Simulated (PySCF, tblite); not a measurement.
# C₄H₈: fragmentation of the cation, part 2 of 4

tblite 0.8.0 and PySCF 2.14.0. Atoms count from 0.

## Step 12: Geometry optimisation with GFN2-xTB

This step treats C4H7+, `[CH2+]/C=C/C`.

Job settings and geometry (Å):

```
{"job": {"kind": "relax", "xc": "GFN2-xTB", "basis": "xTB"}, "charge": 1, "multiplicity": 1}
C      1.924500     0.300100     0.564600
C      0.670900     0.682300     0.174000
C     -0.237100    -0.150600    -0.634200
C     -1.563600    -0.452600     0.060600
H      2.328000    -0.661200     0.277500
H      2.526400     0.950300     1.179300
H      0.298700     1.653700     0.519500
H      0.259300    -1.064200    -0.945500
H     -1.365600    -1.067100     0.988500
H     -2.251100    -1.043800    -0.560600
H     -2.094600     0.446600     0.381100
```

Log:

```text
step      E/eV     max force
  0    -314.59489    5.535
  1    -315.04989    3.562
  2    -315.42178    1.229
  3    -315.46859    0.502
  4    -315.48678    0.378
  5    -315.49919    0.389
  6    -315.51406    0.321
  7    -315.52413    0.296
  8    -315.53593    0.323
  9    -315.54775    0.361
 10    -315.56023    0.289
 11    -315.57154    0.277
 12    -315.58201    0.342
 13    -315.59272    0.323
 14    -315.60537    0.396
 15    -315.61861    0.423
 16    -315.63101    0.357
 17    -315.64302    0.394
 18    -315.65766    0.335
 19    -315.67528    0.430
 20    -315.69377    0.403
 21    -315.70859    0.388
 22    -315.71978    0.360
 23    -315.72424    0.367
 24    -315.73496    0.262
 25    -315.73906    0.209
 26    -315.74355    0.133
 27    -315.74596    0.152
 28    -315.74956    0.133
 29    -315.75111    0.088
 30    -315.75180    0.058
 31    -315.75213    0.054
 32    -315.75281    0.070
 33    -315.75351    0.069
 34    -315.75402    0.064
 35    -315.75429    0.051
 36    -315.75453    0.047
 37    -315.75481    0.055
 38    -315.75512    0.054
 39    -315.75532    0.028
 40    -315.75543    0.032
 41    -315.75553    0.034
 42    -315.75568    0.034
 43    -315.75588    0.040
 44    -315.75609    0.037
 45    -315.75629    0.036
 46    -315.75654    0.045
 47    -315.75683    0.046
 48    -315.75706    0.033
 49    -315.75719    0.024
 50    -315.75727    0.023
 51    -315.75737    0.027
 52    -315.75753    0.034
 53    -315.75777    0.043
 54    -315.75800    0.045
 55    -315.75823    0.040
 56    -315.75848    0.039
 57    -315.75876    0.043
 58    -315.75901    0.030
 59    -315.75920    0.036
 60    -315.75933    0.028
 61    -315.75947    0.036
 62    -315.75965    0.035
 63    -315.75982    0.031
 64    -315.75993    0.030
 65    -315.76000    0.023
 66    -315.76006    0.019
 67    -315.76009    0.018
 68    -315.76013    0.014
 69    -315.76016    0.012
 70    -315.76018    0.010
 71    -315.76019    0.009
```

Hardware: 1 thread of Arm Neoverse V1, shared host.

The steps of the relaxation: (not every step is listed)

```csv
step,energy from step 0 (eV),largest force (eV/Å)
0,0.0000,5.5347
1,-0.4550,3.5624
2,-0.8269,1.2292
3,-0.8737,0.5017
4,-0.8919,0.3783
5,-0.9043,0.3890
6,-0.9192,0.3207
7,-0.9292,0.2964
8,-0.9410,0.3230
13,-0.9978,0.3229
18,-1.0628,0.3352
23,-1.1293,0.3671
28,-1.1547,0.1327
33,-1.1586,0.0687
38,-1.1602,0.0536
43,-1.1610,0.0399
48,-1.1622,0.0333
53,-1.1629,0.0428
58,-1.1641,0.0300
63,-1.1649,0.0313
66,-1.1652,0.0190
67,-1.1652,0.0178
68,-1.1652,0.0142
69,-1.1653,0.0119
70,-1.1653,0.0103
71,-1.1653,0.0088
```

Distances of close pairs at the start and the end, largest changes first:

```csv
bond,before (Å),after (Å),change (Å)
C2–C3,1.528,1.430,-0.097
C1–C2,1.474,1.401,-0.073
C3–H8,1.130,1.100,-0.030
C1–H6,1.096,1.084,-0.013
C0–C1,1.368,1.359,-0.009
C3–H10,1.092,1.087,-0.005
C2–H7,1.085,1.087,+0.002
C0–H5,1.078,1.080,+0.002
```

The final coordinates are the input of the step that follows.

## Step 13: Vibrational analysis with GFN2-xTB

Job settings and geometry (Å):

```
{"job": {"kind": "ir", "xc": "GFN2-xTB", "basis": "xTB"}, "charge": 1, "multiplicity": 1}
C      2.017148     0.426105     0.364853
C      0.666555     0.559441     0.426866
C     -0.187014    -0.469317     0.009032
C     -1.615459    -0.404389     0.034833
H      2.482895    -0.478297    -0.002452
H      2.678918     1.220251     0.678726
H      0.227002     1.476169     0.801555
H      0.270859    -1.382557    -0.363237
H     -2.011404    -1.256268     0.607527
H     -2.015495    -0.630016    -0.964917
H     -2.018260     0.532521     0.411934
```

Log:

```text
mode    cm-1     km/mol
  1     149.7      5.27
  2     153.0     29.03
  3     293.2      3.44
  4     460.9      0.08
  5     504.0      0.43
  6     741.1     11.91
  7     904.3      3.43
  8     913.8     23.50
  9     953.0      8.12
 10     956.9     37.80
 11     998.4     38.99
 12    1204.5     43.98
 13    1232.3    119.65
 14    1237.3    210.57
 15    1255.6    180.37
 16    1313.9     13.31
 17    1318.6     41.30
 18    1384.3     58.26
 19    1474.9     72.59
 20    1562.7    297.10
 21    2864.7     54.90
 22    2924.8    111.03
 23    3014.1      1.81
 24    3058.8      9.55
 25    3063.8      2.27
 26    3070.2     25.45
 27    3109.8     18.62
ZPE 239.962  H(298)-E 256.730  G(298)-E 168.218 kJ/mol  S 296.87 J/(mol K)
```

Which atoms move in the most intense modes:

```csv
cm⁻¹,km/mol,atoms
1232,119.7,"H7 57 %, C1 17 %"
1237,210.6,"H6 42 %, H9 15 %, H8 14 %"
1256,180.4,"H6 32 %, H9 25 %, H8 25 %"
1384,58.3,"H10 21 %, H5 14 %, H9 12 %, H8 11 %"
1475,72.6,"C2 29 %, C3 17 %, H10 14 %, C0 12 %"
1563,297.1,"C1 51 %, C0 28 %"
2865,54.9,"H8 47 %, H9 46 %"
2925,111.0,"H9 48 %, H8 47 %"
```

## Step 14: Relaxing the molecule at PBE0-D3(BJ)/def2-SVP

This step treats C₄H₇+, `[CH2+]/C=C/C`.

The job, as its differences from that of step 13:

```diff
@@ -1,2 +1,2 @@
-{"job": {"kind": "ir", "xc": "GFN2-xTB", "basis": "xTB"}, "charge": 1, "multiplicity": 1}
+{"job": {"xc": "PBE0", "basis": "def2-SVP", "d3": "d3bj", "grid": 1, "kind": "geom"}, "charge": 1, "multiplicity": 1}
 C      2.017148     0.426105     0.364853
```

Log:

```text
step   0  E = -156.00104339  max force = 0.009253
step   1  E = -156.00222365  max force = 0.001261
step   2  E = -156.00224259  max force = 0.000137
step   3  E = -156.00224390  max force = 0.000047
optimisation converged
```

It took 8.4 s on 1 thread of Arm Neoverse V1, shared host.

Step by step:

```csv
step,energy from step 0 (eV),largest force component (eV/Å)
0,0.0000,0.4758
1,-0.0321,0.0648
2,-0.0326,0.0070
3,-0.0327,0.0024
```

Close pairs (by a distance rule), those that changed most:

```csv
bond,before (Å),after (Å),change (Å)
C2–C3,1.430,1.446,+0.016
C0–H5,1.080,1.096,+0.015
C0–H4,1.082,1.096,+0.015
C2–H7,1.087,1.100,+0.013
C1–H6,1.084,1.095,+0.011
C3–H8,1.100,1.111,+0.010
C3–H9,1.100,1.110,+0.010
C0–C1,1.359,1.368,+0.010
```

The next job starts from the end point, and lists it.

```csv
at the end point,value
point group (found at 0.08 Å tolerance),Cs
"rotational constants (GHz, main isotopes)","36.652, 4.160, 3.821"
```

## Step 15: Single point (C4H7+): wB97X-D3(BJ)/def2-TZVP

Geometry: PBE0-D3(BJ)/def2-SVP.

Job settings and geometry (Å):

```
{"job": {"kind": "sp", "xc": "wB97X", "basis": "def2-TZVP", "d3": "d3bj", "grid": 2}, "charge": 1, "multiplicity": 1}
C      2.017812     0.414821     0.360346
C      0.662577     0.589321     0.434842
C     -0.184597    -0.446107     0.018803
C     -1.629918    -0.410381     0.036112
H      2.453333    -0.517757    -0.017180
H      2.713670     1.200415     0.674934
H      0.236581     1.523934     0.813044
H      0.290451    -1.366111    -0.353220
H     -1.996921    -1.282015     0.618232
H     -2.001470    -0.640680    -0.984618
H     -2.065037     0.522966     0.411294
```

Log:

```text
coarse grid: 8688 points
cycle   1  E = -156.4231068196  dE =  7.118e-01  |g| = 3.177e-01  |ddm| = 2.227e+00
cycle   2  E = -156.4492294850  dE = -2.612e-02  |g| = 1.934e-01  |ddm| = 5.125e-01
cycle   3  E = -156.4578857131  dE = -8.656e-03  |g| = 3.927e-02  |ddm| = 1.452e-01
cycle   4  E = -156.4582484595  dE = -3.627e-04  |g| = 1.984e-02  |ddm| = 7.541e-02
cycle   5  E = -156.4583480205  dE = -9.956e-05  |g| = 3.174e-03  |ddm| = 1.878e-02
cycle   6  E = -156.4583520613  dE = -4.041e-06  |g| = 1.531e-03  |ddm| = 5.807e-03
final grid: 82440 points
cycle   7  E = -156.4445392295  dE = -3.274e-05  |g| = 2.570e-03  |ddm| = 3.060e-02
cycle   8  E = -156.4445403704  dE = -1.141e-06  |g| = 1.571e-03  |ddm| = 3.122e-03
cycle   9  E = -156.4445409232  dE = -5.528e-07  |g| = 2.704e-04  |ddm| = 1.061e-03
cycle  10  E = -156.4445409413  dE = -1.816e-08  |g| = 1.652e-04  |ddm| = 3.040e-04
cycle  11  E = -156.4445409483  dE = -6.962e-09  |g| = 2.254e-05  |ddm| = 1.172e-04
converged SCF energy = -156.4445409483
```

It took 5.4 s on 1 thread of Arm Neoverse V1, shared host; peak memory 0.6 GiB.

## Step 16: Relaxing the molecule with GFN2-xTB

This step treats CH₄, `C`.

Job settings and geometry (Å):

```
{"job": {"kind": "relax", "xc": "GFN2-xTB", "basis": "xTB"}, "charge": 0, "multiplicity": 1}
C     -1.544800    -0.473400     0.075900
H     -1.385300    -1.051600     0.966700
H     -2.224300    -1.048700    -0.562700
H     -2.090100     0.465200     0.367300
H     -0.611500    -0.296600    -0.338100
```

Log:

```text
step      E/eV     max force
  0    -113.51691    2.654
  1    -113.58965    0.593
  2    -113.59786    0.404
  3    -113.61044    0.306
  4    -113.61283    0.156
  5    -113.61327    0.041
  6    -113.61334    0.032
  7    -113.61344    0.036
  8    -113.61347    0.020
  9    -113.61348    0.005
```

The steps of the relaxation:

```csv
step,energy from step 0 (eV),largest force (eV/Å)
0,0.0000,2.6541
1,-0.0727,0.5931
2,-0.0810,0.4042
3,-0.0935,0.3059
4,-0.0959,0.1561
5,-0.0964,0.0411
6,-0.0964,0.0324
7,-0.0965,0.0361
8,-0.0966,0.0201
9,-0.0966,0.0046
```

Distances of close pairs at the start and the end, largest changes first:

```csv
bond,before (Å),after (Å),change (Å)
C0–H4,1.036,1.082,+0.046
C0–H3,1.124,1.082,-0.042
C0–H2,1.096,1.082,-0.013
C0–H1,1.074,1.082,+0.008
```

The end geometry stands in the next job.

## Step 17: Infrared spectrum with GFN2-xTB

Job settings and geometry (Å):

```
{"job": {"kind": "ir", "xc": "GFN2-xTB", "basis": "xTB"}, "charge": 0, "multiplicity": 1}
C     -1.571296    -0.481018     0.101828
H     -1.403078    -1.060165     1.000464
H     -2.201089    -1.042015    -0.576289
H     -2.058033     0.450773     0.358976
H     -0.622702    -0.272656    -0.375829
```

Log:

```text
mode    cm-1     km/mol
  1    1385.9     14.95
  2    1386.0     14.95
  3    1386.0     14.93
  4    1557.4      0.00
  5    1557.4      0.00
  6    3089.6      0.01
  7    3102.9     29.58
  8    3103.4     29.55
  9    3103.5     29.57
ZPE 117.665  H(298)-E 127.663  G(298)-E 72.225 kJ/mol  S 185.94 J/(mol K)
```

Which atoms move in the most intense modes:

```csv
cm⁻¹,km/mol,atoms
1386,14.9,"H2 30 %, H3 27 %, H1 25 %, C0 17 %"
1386,14.9,"H4 31 %, H2 24 %, H3 22 %, C0 17 %"
1386,14.9,"H1 31 %, H4 31 %, C0 17 %, H3 13 %"
3103,29.6,"H4 66 %, H3 12 %"
3103,29.6,"H1 48 %, H3 43 %"
3104,29.6,"H2 64 %, H3 14 %, H1 13 %"
```

## Step 18: Geometry optimisation at PBE0-D3(BJ)/def2-SVP

This step treats CH4, `C`.

Job settings and geometry (Å):

```
{"job": {"xc": "PBE0", "basis": "def2-SVP", "d3": "d3bj", "grid": 1, "kind": "geom"}, "charge": 0, "multiplicity": 1}
C     -1.571296    -0.481018     0.101828
H     -1.403078    -1.060165     1.000464
H     -2.201089    -1.042015    -0.576289
H     -2.058033     0.450773     0.358976
H     -0.622702    -0.272656    -0.375829
```

Log:

```text
step   0  E = -40.42885951  max force = 0.009661
step   1  E = -40.42950987  max force = 0.000135
step   2  E = -40.42951003  max force = 0.000006
optimisation converged
```

Wall time 0.64 s (1 thread of Arm Neoverse V1, shared host).

Along the way:

```csv
step,energy from step 0 (eV),largest force component (eV/Å)
0,0.0000,0.4968
1,-0.0177,0.0069
2,-0.0177,0.0003
```

Distances of close pairs at the start and the end, largest changes first:

```csv
bond,before (Å),after (Å),change (Å)
C0–H1,1.082,1.098,+0.016
C0–H2,1.082,1.098,+0.016
C0–H3,1.082,1.098,+0.016
C0–H4,1.082,1.098,+0.016
```

The end geometry stands in the next job.

```csv
at the end point,value
point group (found at 0.08 Å tolerance),Td
"rotational constants (GHz, main isotopes)","156.0, 155.9, 155.9"
dipole moment (D),0.00
```

## Step 19: Single point (CH4): wB97X-D3(BJ)/def2-TZVP

Geometry: PBE0-D3(BJ)/def2-SVP.

Job settings and geometry (Å):

```
{"job": {"kind": "sp", "xc": "wB97X", "basis": "def2-TZVP", "d3": "d3bj", "grid": 2}, "charge": 0, "multiplicity": 1}
C     -1.571418    -0.481009     0.101792
H     -1.400903    -1.068785     1.013557
H     -2.210515    -1.050040    -0.586372
H     -2.065211     0.464425     0.362871
H     -0.608894    -0.269613    -0.382667
```

Log:

```text
coarse grid: 3568 points
cycle   1  E = -40.5584546430  dE = -2.093e-01  |g| = 1.257e-01  |ddm| = 1.211e+00
cycle   2  E = -40.5609392976  dE = -2.485e-03  |g| = 7.626e-02  |ddm| = 1.053e-01
cycle   3  E = -40.5622503643  dE = -1.311e-03  |g| = 7.562e-03  |ddm| = 3.886e-02
cycle   4  E = -40.5622665933  dE = -1.623e-05  |g| = 5.240e-04  |ddm| = 6.230e-03
cycle   5  E = -40.5622667406  dE = -1.473e-07  |g| = 9.909e-05  |ddm| = 1.080e-03
final grid: 32696 points
cycle   6  E = -40.5584293172  dE = -1.106e-05  |g| = 1.718e-03  |ddm| = 1.122e-02
cycle   7  E = -40.5584297422  dE = -4.250e-07  |g| = 1.128e-03  |ddm| = 1.657e-03
cycle   8  E = -40.5584300214  dE = -2.792e-07  |g| = 6.871e-05  |ddm| = 5.734e-04
cycle   9  E = -40.5584300234  dE = -2.027e-09  |g| = 9.574e-06  |ddm| = 1.273e-04
converged SCF energy = -40.5584300234
```

Run time: 0.38 s. Hardware: 1 thread of Arm Neoverse V1, shared host.

## Step 20: Relaxing the molecule with GFN2-xTB

This step treats C₄H₆+ (doublet), labelled `[CH2][C+]=CC` (the label fixes atoms and charge, not where charge and spin sit).

Job settings and geometry (Å):

```
{"job": {"kind": "relax", "xc": "GFN2-xTB", "basis": "xTB"}, "charge": 1, "multiplicity": 2}
C      1.924500     0.300100     0.564600
C      0.670900     0.682300     0.174000
C     -0.237100    -0.150600    -0.634200
C     -1.563600    -0.452600     0.060600
H      2.328000    -0.661200     0.277500
H      2.526400     0.950300     1.179300
H      0.248300    -1.067400    -0.961500
H     -1.363200    -1.051200     0.994800
H     -2.232800    -1.047900    -0.567100
H     -2.097000     0.447900     0.393200
```

Log:

```text
step      E/eV     max force
  0    -298.22464    5.682
  1    -298.98912    2.839
  2    -299.31837    2.906
  3    -299.51229    1.502
  4    -299.64714    1.185
  5    -299.77524    1.119
  6    -299.93000    1.078
  7    -300.03465    1.055
  8    -300.17301    1.021
  9    -300.26315    0.784
 10    -300.34334    0.698
 11    -300.38848    0.580
 12    -300.42935    0.557
 13    -300.47179    0.509
 14    -300.50028    0.392
 15    -300.51149    0.364
 16    -300.51979    0.648
 17    -300.53166    0.347
 18    -300.54417    0.228
 19    -300.54873    0.269
 20    -300.55371    0.238
 21    -300.55841    0.153
 22    -300.56291    0.225
 23    -300.56622    0.232
 24    -300.56885    0.167
 25    -300.57176    0.171
 26    -300.57591    0.206
 27    -300.58026    0.212
 28    -300.58337    0.160
 29    -300.58548    0.139
 30    -300.58763    0.113
 31    -300.58981    0.161
 32    -300.59149    0.118
 33    -300.59231    0.074
 34    -300.59276    0.051
 35    -300.59307    0.046
 36    -300.59325    0.036
 37    -300.59336    0.028
 38    -300.59347    0.031
 39    -300.59359    0.033
 40    -300.59369    0.026
 41    -300.59376    0.032
 42    -300.59384    0.037
 43    -300.59397    0.037
 44    -300.59412    0.035
 45    -300.59424    0.032
 46    -300.59434    0.040
 47    -300.59447    0.049
 48    -300.59474    0.063
 49    -300.59527    0.092
 50    -300.59600    0.097
 51    -300.59657    0.078
 52    -300.59704    0.075
 53    -300.59746    0.072
 54    -300.59801    0.090
 55    -300.59871    0.105
 56    -300.59953    0.071
 57    -300.60015    0.096
 58    -300.60109    0.078
 59    -300.60201    0.085
 60    -300.60351    0.112
 61    -300.60539    0.134
 62    -300.60764    0.205
 63    -300.61182    0.157
 64    -300.61554    0.112
 65    -300.60625    0.609
 66    -300.61867    0.179
 67    -300.62030    0.138
 68    -300.62275    0.140
 69    -300.62515    0.248
 70    -300.62809    0.170
 71    -300.63287    0.129
 72    -300.63431    0.124
 73    -300.63535    0.067
 74    -300.63599    0.057
 75    -300.63638    0.054
 76    -300.63654    0.054
 77    -300.63668    0.025
 78    -300.63673    0.018
 79    -300.63675    0.017
 80    -300.63678    0.018
 81    -300.63680    0.013
 82    -300.63681    0.010
 83    -300.63682    0.007
```

The steps of the relaxation: (not every step is listed)

```csv
step,energy from step 0 (eV),largest force (eV/Å)
0,0.0000,5.6818
1,-0.7645,2.8394
2,-1.0937,2.9063
3,-1.2876,1.5018
4,-1.4225,1.1846
5,-1.5506,1.1188
6,-1.7054,1.0775
7,-1.8100,1.0553
8,-1.9484,1.0214
15,-2.2868,0.3642
22,-2.3383,0.2255
29,-2.3608,0.1393
36,-2.3686,0.0365
43,-2.3693,0.0372
50,-2.3714,0.0973
57,-2.3755,0.0958
64,-2.3909,0.1122
71,-2.4082,0.1286
78,-2.4121,0.0180
79,-2.4121,0.0166
80,-2.4121,0.0176
81,-2.4122,0.0132
82,-2.4122,0.0104
83,-2.4122,0.0073
```

Distances of close pairs at the start and the end, largest changes first:

```csv
bond,before (Å),after (Å),change (Å)
C1–C2,1.474,1.331,-0.142
C0–C1,1.368,1.281,-0.087
C2–C3,1.528,1.458,-0.070
C3–H7,1.127,1.086,-0.041
C0–H5,1.078,1.087,+0.008
C0–H4,1.081,1.086,+0.005
C3–H8,1.094,1.098,+0.005
C2–H6,1.088,1.090,+0.002
```

The next job starts from the end point, and lists it.

## Step 21: Harmonic vibrations with GFN2-xTB

Job settings and geometry (Å):

```
{"job": {"kind": "ir", "xc": "GFN2-xTB", "basis": "xTB"}, "charge": 1, "multiplicity": 2}
C      2.033307     0.117104     0.655790
C      0.898223    -0.056232     0.088664
C     -0.273985    -0.249476    -0.512240
C     -1.554665    -0.454536     0.153885
H      2.879126    -0.552362     0.525891
H      2.252951     0.953665     1.313633
H     -0.276404    -0.250538    -1.601962
H     -1.489535    -0.402587     1.237117
H     -1.966332    -1.420166    -0.169474
H     -2.298341     0.264878    -0.210191
```

Log:

```text
mode    cm-1     km/mol
  1     139.6     20.29
  2     181.3      9.46
  3     303.3      7.52
  4     433.7     16.88
  5     494.0      3.50
  6     755.8     14.92
  7     770.8     73.09
  8     837.5     66.20
  9     898.4     36.07
 10     911.5     39.66
 11    1047.8      3.01
 12    1156.4     13.43
 13    1190.1     95.67
 14    1278.4    373.23
 15    1319.0     32.16
 16    1342.4     29.12
 17    1426.1     16.31
 18    1860.4     52.27
 19    2891.9     44.73
 20    2944.0     95.59
 21    2964.0     69.43
 22    2966.9    100.68
 23    2991.6    157.63
 24    3068.8      3.08
ZPE 204.403  H(298)-E 221.241  G(298)-E 131.112 kJ/mol  S 302.29 J/(mol K)
```

Hardware: 1 thread of Arm Neoverse V1, shared host.

The strongest bands and the atoms that carry them (share of the mass-weighted mode):

```csv
cm⁻¹,km/mol,atoms
771,73.1,"H4 24 %, H5 20 %, H6 16 %, C0 15 %"
838,66.2,"H4 37 %, H5 33 %, C0 21 %"
1190,95.7,"H5 39 %, H4 37 %"
1278,373.2,"H9 39 %, H8 34 %, C3 14 %"
2944,95.6,"H9 66 %, H8 26 %"
2964,69.4,H6 88 %
2967,100.7,"H5 47 %, H4 43 %"
2992,157.6,"H4 49 %, H5 43 %"
```

## Step 22: Optimising the geometry at PBE0-D3(BJ)/def2-SVP

This step treats C₄H₆+ (doublet), labelled `[CH2][C+]=CC` (the label fixes atoms and charge, not where charge and spin sit).

The job, as its differences from that of step 21:

```diff
@@ -1,2 +1,2 @@
-{"job": {"kind": "ir", "xc": "GFN2-xTB", "basis": "xTB"}, "charge": 1, "multiplicity": 2}
+{"job": {"xc": "PBE0", "basis": "def2-SVP", "d3": "d3bj", "grid": 1, "kind": "geom"}, "charge": 1, "multiplicity": 2}
 C      2.033307     0.117104     0.655790
```

Log:

```text
step   0  E = -155.33685905  max force = 0.019740
step   1  E = -155.33958263  max force = 0.002932
step   2  E = -155.33964105  max force = 0.000548
step   3  E = -155.33964379  max force = 0.000091
optimisation converged
```

Run time: 12 s. Hardware: 1 thread of Arm Neoverse V1, shared host.

The steps of the relaxation:

```csv
step,energy from step 0 (eV),largest force component (eV/Å)
0,0.0000,1.0151
1,-0.0741,0.1508
2,-0.0757,0.0282
3,-0.0758,0.0047
```

Close pairs (by a distance rule), those that changed most:

```csv
bond,before (Å),after (Å),change (Å)
C0–C1,1.281,1.307,+0.026
C2–C3,1.458,1.474,+0.016
C0–H4,1.086,1.102,+0.016
C0–H5,1.087,1.102,+0.015
C2–H6,1.090,1.105,+0.015
C3–H8,1.098,1.108,+0.010
C3–H7,1.086,1.096,+0.009
C1–C2,1.331,1.340,+0.009
```

The next job starts from the end point, and lists it.

```csv
at the end point,value
point group (found at 0.08 Å tolerance),C1
"rotational constants (GHz, main isotopes)","35.901, 4.126, 3.849"
⟨S²⟩,0.760
```

## Step 23: Single point (C4H6+ (doublet), [CH2][C+]=CC): wB97X-D3(BJ)/def2-TZVP

Geometry: PBE0-D3(BJ)/def2-SVP.

Job settings and geometry (Å):

```
{"job": {"kind": "sp", "xc": "wB97X", "basis": "def2-TZVP", "d3": "d3bj", "grid": 2}, "charge": 1, "multiplicity": 2}
C      2.064697     0.105610     0.667802
C      0.907521    -0.080448     0.089468
C     -0.273846    -0.268378    -0.514978
C     -1.577331    -0.424211     0.156095
H      2.923783    -0.548691     0.447149
H      2.215538     0.922755     1.391794
H     -0.244589    -0.313359    -1.618325
H     -1.527072    -0.342998     1.247506
H     -1.988123    -1.410663    -0.138143
H     -2.289151     0.313556    -0.256194
```

Log:

```text
coarse grid: 8064 points
cycle   1  E = -155.7460272940  dE =  7.828e-01  |g| = 2.276e-01  |ddm| = 1.596e+00
cycle   2  E = -155.7751163752  dE = -2.909e-02  |g| = 1.471e-01  |ddm| = 4.301e-01
cycle   3  E = -155.7856430573  dE = -1.053e-02  |g| = 4.064e-02  |ddm| = 1.197e-01
cycle   4  E = -155.7866829511  dE = -1.040e-03  |g| = 1.813e-02  |ddm| = 6.092e-02
cycle   5  E = -155.7869095033  dE = -2.266e-04  |g| = 4.057e-03  |ddm| = 2.004e-02
cycle   6  E = -155.7869547980  dE = -4.529e-05  |g| = 1.971e-03  |ddm| = 8.984e-03
cycle   7  E = -155.7869624138  dE = -7.616e-06  |g| = 9.519e-04  |ddm| = 3.059e-03
final grid: 77064 points
cycle   8  E = -155.7742283605  dE = -2.835e-05  |g| = 1.322e-03  |ddm| = 3.651e-02
cycle   9  E = -155.7742297029  dE = -1.342e-06  |g| = 6.393e-04  |ddm| = 2.378e-03
cycle  10  E = -155.7742301642  dE = -4.613e-07  |g| = 3.373e-04  |ddm| = 6.638e-04
cycle  11  E = -155.7742304949  dE = -3.308e-07  |g| = 2.148e-04  |ddm| = 5.308e-04
cycle  12  E = -155.7742307435  dE = -2.486e-07  |g| = 1.717e-04  |ddm| = 5.252e-04
cycle  13  E = -155.7742309497  dE = -2.062e-07  |g| = 7.331e-05  |ddm| = 7.306e-04
cycle  14  E = -155.7742309876  dE = -3.794e-08  |g| = 4.354e-05  |ddm| = 2.847e-04
cycle  15  E = -155.7742310011  dE = -1.346e-08  |g| = 1.440e-05  |ddm| = 2.276e-04
cycle  16  E = -155.7742310020  dE = -9.069e-10  |g| = 5.879e-06  |ddm| = 5.592e-05
converged SCF energy = -155.7742310020
```

Run time: 11 s. Hardware: 1 thread of Arm Neoverse V1, shared host; peak memory 0.59 GiB.

[end of part 2 of 4]
